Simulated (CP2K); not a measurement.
# SOF2 (thionyl fluoride): GFN1-xTB

Aim: the energy difference between two shapes of SOF2 (thionyl fluoride) at GFN1-xTB, from 2 runs. 

The calculation is run with CP2K 2026.2.

3 further runs of the same task are left out: 2 that didn't finish, 1 set aside as unsound or not needed.

**What is known from experiment.**

Rotational spectroscopy of the gas gives, in the A-reduction, $A = 8614.8$ MHz, $B = 8356.95$ MHz and $C = 4952.94$ MHz, as compiled in a reference work [4]. These constants include vibrational averaging, which usually leaves them a few tenths of a percent below those of the static equilibrium structure. That difference far exceeds the last digits quoted, so a calculation without vibrational corrections should not be judged by them.

The molecule is pyramidal, with sulfur at the apex. Compiled bond lengths are $141.2$ pm for S–O [1] and $1.585 \pm 0.005$ Å for S–F [2]. The F–S–O angle is $106.8^\circ$ [1] and the F–S–F angle $92.8 \pm 1^\circ$ [2]. A rigid molecule built from these four values, with the most abundant isotopes, reproduces the three rotational constants to roughly $0.1\,\%$. This shows that the figures are mutually consistent, but not that they are independent.

The total dipole moment is $1.63$ D, also a compiled value [3]. By symmetry it lies in the mirror plane that contains the S–O bond.

The F 1s binding energy depends most on an outside calibration. Gas-phase photoelectron spectroscopy with Mg K$\alpha$ radiation puts it at $693.6$ eV, on a scale where F 1s of CHF$_3$ lies at $694.4$ eV [5]. Any revision of that reference moves the value equally. A Hartree–Fock orbital energy omits the relaxation around the core hole and so overestimates the binding energy.

Sources

[1] a printed reference work, on bond angles and electron pair repulsion in molecules
[2] a printed reference work, on bond lengths and angles of inorganic molecules
[3] a printed reference work, on dielectric and dipole properties of inorganic substances
[4] a printed reference work, on rotational and centrifugal distortion constants of asymmetric rotors
[5] a printed reference work, on fluorine core-level binding energies from photoelectron spectroscopy

This is context; the session makes no direct comparison.

## (1) The system as given

The species is SOF2 (4 atoms), meant as a singlet with charge 0. SMILES: `O=S(F)F`. The coordinates come from a PBE0-D4/def2-TZVP relaxation.

Bond lengths: O1–S2 1.419 Å, S2–F3 1.588 Å, S2–F4 1.588 Å. Angles: O1–S2–F3 106.5°, O1–S2–F4 106.4°, F3–S2–F4 93.0°.

## (2) Energy and gradient at GFN1-xTB

Contents of molecule.xyz:

```xyz
4

O      0.932400     0.066600    -1.017800
S     -0.151300    -0.426200    -0.245700
F     -1.124400     0.804200     0.000400
F      0.343300    -0.444600     1.263100
```

Contents of calc.inp:

```
&GLOBAL
 PROJECT_NAME calc
 RUN_TYPE ENERGY_FORCE
 PRINT_LEVEL MEDIUM
&END GLOBAL

&FORCE_EVAL
 METHOD QUICKSTEP
 &DFT
  CHARGE 0
  MULTIPLICITY 1
  &QS
   METHOD XTB
   EPS_DEFAULT 1.0E-10
   &XTB
    GFN_TYPE 1
    CHECK_ATOMIC_CHARGES F
   &END XTB
  &END QS
  &POISSON
   PERIODIC NONE
   POISSON_SOLVER ANALYTIC
  &END POISSON
  &SCF
   SCF_GUESS ATOMIC
   EPS_SCF 1.0E-07
   MAX_SCF 40
   &OT ON
    MINIMIZER DIIS
    PRECONDITIONER FULL_ALL
   &END OT
   &OUTER_SCF
    EPS_SCF 1.0E-07
    MAX_SCF 10
   &END OUTER_SCF
  &END SCF
  &PRINT
   &MOMENTS
    PERIODIC F
    REFERENCE COM
    MAX_MOMENT 1
   &END MOMENTS
   &MO_CUBES
    NLUMO 1
    NHOMO -1
    WRITE_CUBE F
   &END MO_CUBES
   &HIRSHFELD OFF
   &END HIRSHFELD
  &END PRINT
 &END DFT
 &SUBSYS
  &CELL
   ABC [angstrom] 10.1 9.2 10.3
   PERIODIC NONE
  &END CELL
  &TOPOLOGY
   COORD_FILE_NAME molecule.xyz
   COORD_FILE_FORMAT XYZ
   &CENTER_COORDINATES
   &END CENTER_COORDINATES
  &END TOPOLOGY
 &END SUBSYS
 &PRINT
  &FORCES ON
  &END FORCES
 &END PRINT
&END FORCE_EVAL
```

The run is started by

```sh
$ OMP_NUM_THREADS=1 cp2k.psmp -i calc.inp -o calc.out
```

The program printed, cut to the lines that bear on the results:

```text
CP2K| version string:                                       CP2K version 2026.2
[...]
 GLOBAL| Method name                                                        CP2K
[...]
 GLOBAL| Run type                                                   ENERGY_FORCE
[...]
                             - Atoms:                                          4
[...]
                             - Spherical basis functions:                     21
[...]
 Number of electrons:                                                         26
[...]
     1 OT DIIS     0.15E+00    0.0     0.57972628       -17.7410705482 -1.77E+01
[...]
    19 OT DIIS     0.15E+00    0.0     0.00000007       -18.6094082651  3.56E-12
  *** SCF run converged in    19 steps ***
[...]
 TB_DIPOLE| Moment [Debye]         -1.17385984      -1.44545045      -0.06551757
 TB_DIPOLE| Derivative [a.u.]       0.00000000       0.00000000       0.00000000
[...]
 ENERGY| Total FORCE_EVAL ( QS ) energy [hartree]            -18.609408265128060
 FORCES| Atomic forces [hartree/bohr]
 FORCES|   Atom     x               y               z               |f|
 FORCES|      1  9.82424144E-03  9.48109127E-04 -1.04932857E-02   1.44056821E-02
 FORCES|      2 -3.66331920E-03 -5.76951420E-04  3.71438583E-03   5.24875629E-03
 FORCES|      3 -8.23840817E-03  4.20882189E-03 -1.04957734E-03   9.31059415E-03
 FORCES|      4  2.07748592E-03 -4.57997960E-03  7.82847723E-03   9.30468788E-03
 FORCES| Sum     7.80625564E-18 -1.40512602E-16 -1.09287579E-16
 FORCES| Total atomic force                                       1.78181098E-16
[...]
```

Wall time 1.8 s (1 thread of Arm Neoverse N1, shared host); peak memory 0.15 GiB.

## (3) The distorted shape

Contents of molecule.xyz:

```xyz
4

O      0.864547     0.046061    -0.988807
S     -0.188872    -0.488225    -0.186755
F     -1.113921     0.792129    -0.027359
F      0.375711    -0.460001     1.263288
```

Contents of run.inp:

```
&FORCE_EVAL
 METHOD QUICKSTEP
 &DFT
  &QS
   METHOD XTB
   EPS_DEFAULT 1.0E-10
   &XTB
    GFN_TYPE 1
    CHECK_ATOMIC_CHARGES F
   &END XTB
  &END QS
  &POISSON
   PERIODIC NONE
   POISSON_SOLVER ANALYTIC
  &END POISSON
  &SCF
   SCF_GUESS ATOMIC
   EPS_SCF 1.0E-07
   MAX_SCF 40
   &OT
    MINIMIZER DIIS
    PRECONDITIONER FULL_ALL
   &END OT
   &OUTER_SCF
    EPS_SCF 1.0E-07
    MAX_SCF 10
   &END OUTER_SCF
  &END SCF
  &PRINT
   &MOMENTS
    PERIODIC F
    REFERENCE COM
    MAX_MOMENT 1
   &END MOMENTS
   &MO_CUBES
    NLUMO 1
    NHOMO -1
    WRITE_CUBE F
   &END MO_CUBES
   &HIRSHFELD OFF
   &END HIRSHFELD
  &END PRINT
 &END DFT
 &SUBSYS
  ! vacuum box
  &CELL
   ABC 10 9.3 10.3
   PERIODIC NONE
  &END CELL
  &TOPOLOGY
   COORD_FILE_NAME molecule.xyz
   COORD_FILE_FORMAT XYZ
   &CENTER_COORDINATES
   &END CENTER_COORDINATES
  &END TOPOLOGY
 &END SUBSYS
 &PRINT
  &FORCES ON
  &END FORCES
 &END PRINT
&END FORCE_EVAL

&GLOBAL
 PROJECT_NAME run
 RUN_TYPE ENERGY_FORCE
 PRINT_LEVEL MEDIUM
&END GLOBAL
```

The run is started by

```sh
$ OMP_NUM_THREADS=1 cp2k.psmp -i run.inp > run.out 2>&1
```

The program printed, cut to the lines that bear on the results:

```text
CP2K| version string:                                       CP2K version 2026.2
[...]
 GLOBAL| Method name                                                        CP2K
[...]
 GLOBAL| Run type                                                   ENERGY_FORCE
[...]
                             - Atoms:                                          4
[...]
                             - Spherical basis functions:                     21
[...]
 Number of electrons:                                                         26
[...]
     1 OT DIIS     0.15E+00    0.0     0.58118381       -17.7288860483 -1.77E+01
[...]
     1 OT DIIS     0.15E+00    0.0     0.00000007       -18.6057720663 -3.55E-15
  *** SCF run converged in     1 steps ***
[...]
 TB_DIPOLE| Moment [Debye]         -1.23870240      -1.61808621       0.25183545
 TB_DIPOLE| Derivative [a.u.]       0.00000000       0.00000000       0.00000000
[...]
 ENERGY| Total FORCE_EVAL ( QS ) energy [hartree]            -18.605772066312465
 FORCES| Atomic forces [hartree/bohr]
 FORCES|   Atom     x               y               z               |f|
 FORCES|      1  6.67435990E-03 -1.33644766E-02 -1.10657968E-02   1.85905399E-02
 FORCES|      2  7.00553058E-03  1.71702480E-02 -2.18550218E-02   2.86624641E-02
 FORCES|      3 -1.67175356E-02  1.02409581E-03  7.07744311E-03   1.81828207E-02
 FORCES|      4  3.03764513E-03 -4.82986718E-03  2.58433755E-02   2.64657318E-02
 FORCES| Sum    -2.25514052E-17 -7.97972799E-17 -9.36750677E-17
 FORCES| Total atomic force                                       1.25104716E-16
[...]
```

It took 1.9 s on 1 thread of Arm Neoverse N1, shared host; peak memory 0.15 GiB.

## (4) Outcome

Level: GFN1-xTB.

```
                                                  quantity         value
                                 first shape: total energy  -18.60941 Eh
    first shape: dipole moment (from atomic charges alone)        1.86 D
                                  first shape: HOMO energy     -15.24 eV
                            first shape: dispersion energy  -1.90 kJ/mol
                     first shape: largest force on an atom    0.741 eV/Å
                             distorted shape: total energy  -18.60577 Eh
distorted shape: dipole moment (from atomic charges alone)        2.05 D
                              distorted shape: HOMO energy     -15.27 eV
                        distorted shape: dispersion energy  -1.90 kJ/mol
                 distorted shape: largest force on an atom    1.474 eV/Å
                    energy change with the atoms displaced      0.099 eV
```

With the atoms displaced the energy rises by 0.10 eV (2.3 kcal/mol). The first shape isn't relaxed at this level, so the change isn't measured from a minimum. The largest force (first shape) is 0.74 eV/Å: the shape isn't a stationary point for this species at this level. The dipole (first shape) comes from point charges on the atoms alone, without atomic dipoles, so it is partial. The dipole (distorted shape) comes from point charges on the atoms alone, without atomic dipoles, so it is partial.
